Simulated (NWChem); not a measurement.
**MP2/def2-TZVP (core potential) run of NaI (Sodium Iodide)**

What is the vertical ionisation energy of NaI (Sodium Iodide) at MP2/def2-TZVP (core potential)? 

The results are computed with NWChem 7.3.0.

4 further runs of the same task are left out: 4 set aside as unsound or not needed. Runs told in other sessions of the task aren't counted.

**What is known from experiment.**

The values below are for the diatomic molecule in the gas phase and come from reference works; they suit a general comparison better than a fine test.

The equilibrium bond length $R_e$ is $2.711\ \text{Å}$ [7]. The electric dipole moment is $9.236\ \mathrm{D}$ [5], also given as $9.24\ \mathrm{D}$ [4]. The nuclear quadrupole coupling of $^{127}\mathrm{I}$ has a magnitude of $259.87\ \mathrm{MHz}$ [8]; this is an old value, and later measurements differ from it slightly.

The dissociation energy $D_0$, counted from the vibrational ground state, is $3.00\ \mathrm{eV}$ [7]. Another compilation gives the bond energy as $297\ \mathrm{kJ\,mol^{-1}}$ [6], or about $3.1\ \mathrm{eV}$. Spin-orbit coupling in the free iodine atom lowers the dissociation limit by about $0.3\ \mathrm{eV}$, so a calculation without it gives too strong a bond. Zero-point motion matters far less, placing $D_0$ only about $0.02\ \mathrm{eV}$ below the well depth.

The first ionisation energy is listed as $7.64\ \mathrm{eV}$ [3]. An appearance potential of $8.7 \pm 0.3\ \mathrm{eV}$ for the parent ion $\mathrm{NaI^+}$, measured on the vapour [2], is an old result from linear extrapolation and lies about $1\ \mathrm{eV}$ above the photoionisation threshold; the lower value is therefore preferred. The electron affinity of the molecule is $0.865 \pm 0.01\ \mathrm{eV}$ [1].

Sources

[1] a printed reference work, on electron affinities of molecules and radicals
[2] a printed reference work, on appearance potentials of alkali halide vapours
[3] a printed reference work, on ionisation energies of gas-phase atoms and small molecules
[4] a printed reference work, on molecular shape, bond polarity and dipole moments
[5] a printed reference work, on electric dipole moments of small molecules
[6] a printed reference work, on melting points, boiling points and bond dissociation energies
[7] a printed reference work, on ionic bonding in alkali halide molecules
[8] a printed reference work, on nuclear quadrupole coupling in diatomic halides

This is context; the session makes no direct comparison.

## Step 1: The structure to begin with

NaI has 2 atoms, charge 0, and is taken as a singlet. SMILES: `[Na][I]`. Geometry: relaxed at PBE0-D4/def2-TZVP.

Bond lengths: Na1–I2 2.715 Å.

## Step 2: Energy and gradient at MP2/def2-TZVP (core potential)

Input file run.py:

```python
from ase import Atoms
from ase.calculators.nwchem import NWChem

molecule = Atoms(['Na', 'I'], positions=[
    [-0.000000, 0.000000, 0.044310],
    [0.000000, -0.000000, 2.758810],
])

calc = NWChem(
    label='ina',
    theory='mp2',
    memory='2200 mb',
    basis='def2-TZVP',
    basispar='spherical bse',
    scf={'nopen': '0', 'rhf': None, 'thresh': '1e-08', 'maxiter': '80'},
    mp2={'freeze': 'core 5', 'tight': None},
    **{'ecp bse': {'I library': 'def2-TZVP'}},
)
molecule.calc = calc

forces = molecule.get_forces()
print(f"energy = {molecule.get_potential_energy():.6f} eV")
print("forces (eV/A):")
for s, f in zip(molecule.symbols, forces):
    print(f"{s:2s} {f[0]:10.5f} {f[1]:10.5f} {f[2]:10.5f}")
```

Started as:

```sh
$ export ASE_NWCHEM_COMMAND="nwchem PREFIX.nwi > PREFIX.nwo"
$ python run.py
```

The log of the run:

```text
energy = -12497.211325 eV
forces (eV/A):
Na    0.00000    0.00000   -0.01846
I    -0.00000   -0.00000    0.01846
```

The calculator wrote ina.nwi:

```
title "ina"

permanent_dir ina

scratch_dir ina

start ina

geometry units angstrom nocenter noautosym noautoz
  Na -0.0000000000000000e+00 0.0000000000000000e+00 4.4310000000000002e-02
  I  0.0000000000000000e+00 -0.0000000000000000e+00 2.7588100000000000e+00
end

memory 2200 mb

basis spherical bse noprint
   * library def2-TZVP
end

scf
  nopen 0
  rhf
  thresh 1e-08
  maxiter 80
end
mp2
  freeze core 5
  tight
end
ecp bse
  I library def2-TZVP
end

task mp2 gradient
```

ina.nwo, shortened:

```text
[...]
         Total SCF energy =   -458.599180445607
      One-electron energy =   -854.811855755252
      Two-electron energy =    342.602896906655
 Nuclear repulsion energy =     53.609778402990
[... 3 lines left out ...]
             Final eigenvalues
[... 32 lines left out ...]
                       ROHF Final Molecular Orbital Analysis
[...]
                         mp2 ENERGY GRADIENTS
    atom               coordinates                        gradient
                 x          y          z           x          y          z
   1 Na      0.000000   0.000000   0.083734   -0.000000  -0.000000   0.000359
   2 I       0.000000   0.000000   5.213395    0.000000   0.000000  -0.000359
[...]
```

It took 51 s on 1 thread of AMD EPYC 7B13 (Zen 3), shared host; peak memory 0.26 GiB.

## Step 3: The doublet cation: a single-point energy at UMP2/def2-TZVP (core potential)

Input file ina.nw:

```
start ina
title "INa energy"
memory 2200 mb
charge 1
geometry units angstrom noautosym nocenter noautoz
   Na    0.000000    0.000000    0.044310
   I     0.000000    0.000000    2.758810
end
basis spherical bse
   * library def2-TZVP
end
ecp bse
   I library def2-TZVP
end
scf
   nopen 1
   uhf
   thresh 1e-08
   maxiter 80
end
mp2
   freeze core 5
   tight
end
task mp2 energy
```

Started as:

```sh
$ nwchem ina.nw > ina.out
```

The log of the run:

```text
[...]
  functions       =    82
[...]
  wavefunction    = UHF
[...]
         Total SCF energy =   -458.335064196294
      One electron energy =   -845.196014210628
      Two electron energy =    333.251171611344
 Nuclear repulsion energy =     53.609778402990
                       Sz =      0.5000
                 Sz(Sz+1) =      0.7500
                      S^2 =      0.7597
[...]
          Total MP2 energy          -458.964506581490
[...]
```

It took 29 s on 1 thread of AMD EPYC 7B13 (Zen 3), shared host; peak memory 0.2 GiB.

## Step 4: What came out

At MP2/def2-TZVP (core potential), 5 core orbitals frozen:

| quantity | value |
| --- | --- |
| singlet NaI: total energy | -459.26405 Eh |
| singlet NaI: dipole moment (of the density that the program reports) | 9.31 D |
| singlet NaI: HOMO energy (Hartree–Fock orbitals) | -8.25 eV |
| singlet NaI: LUMO energy (Hartree–Fock orbitals) | -0.52 eV |
| singlet NaI: HOMO–LUMO gap (Hartree–Fock orbitals) | 7.73 eV |
| singlet NaI: correlation energy (5 core orbitals frozen) | -664.9 mEh |
| singlet NaI: largest force on an atom | 0.018 eV/Å |
| doublet cation: total energy | -458.96451 Eh |
| doublet cation: HOMO energy (Hartree–Fock orbitals) (highest over α and β) | -15.40 eV |
| doublet cation: LUMO energy (Hartree–Fock orbitals) (lowest over α and β) | -6.32 eV |
| doublet cation: correlation energy (5 core orbitals frozen) | -629.4 mEh |
| doublet cation: ⟨S²⟩ of the reference determinant | 0.760 |
| vertical ionisation energy (to the doublet cation) | 8.151 eV |

What this shows: Removing an electron at fixed nuclei costs 8.15 eV (188 kcal/mol).
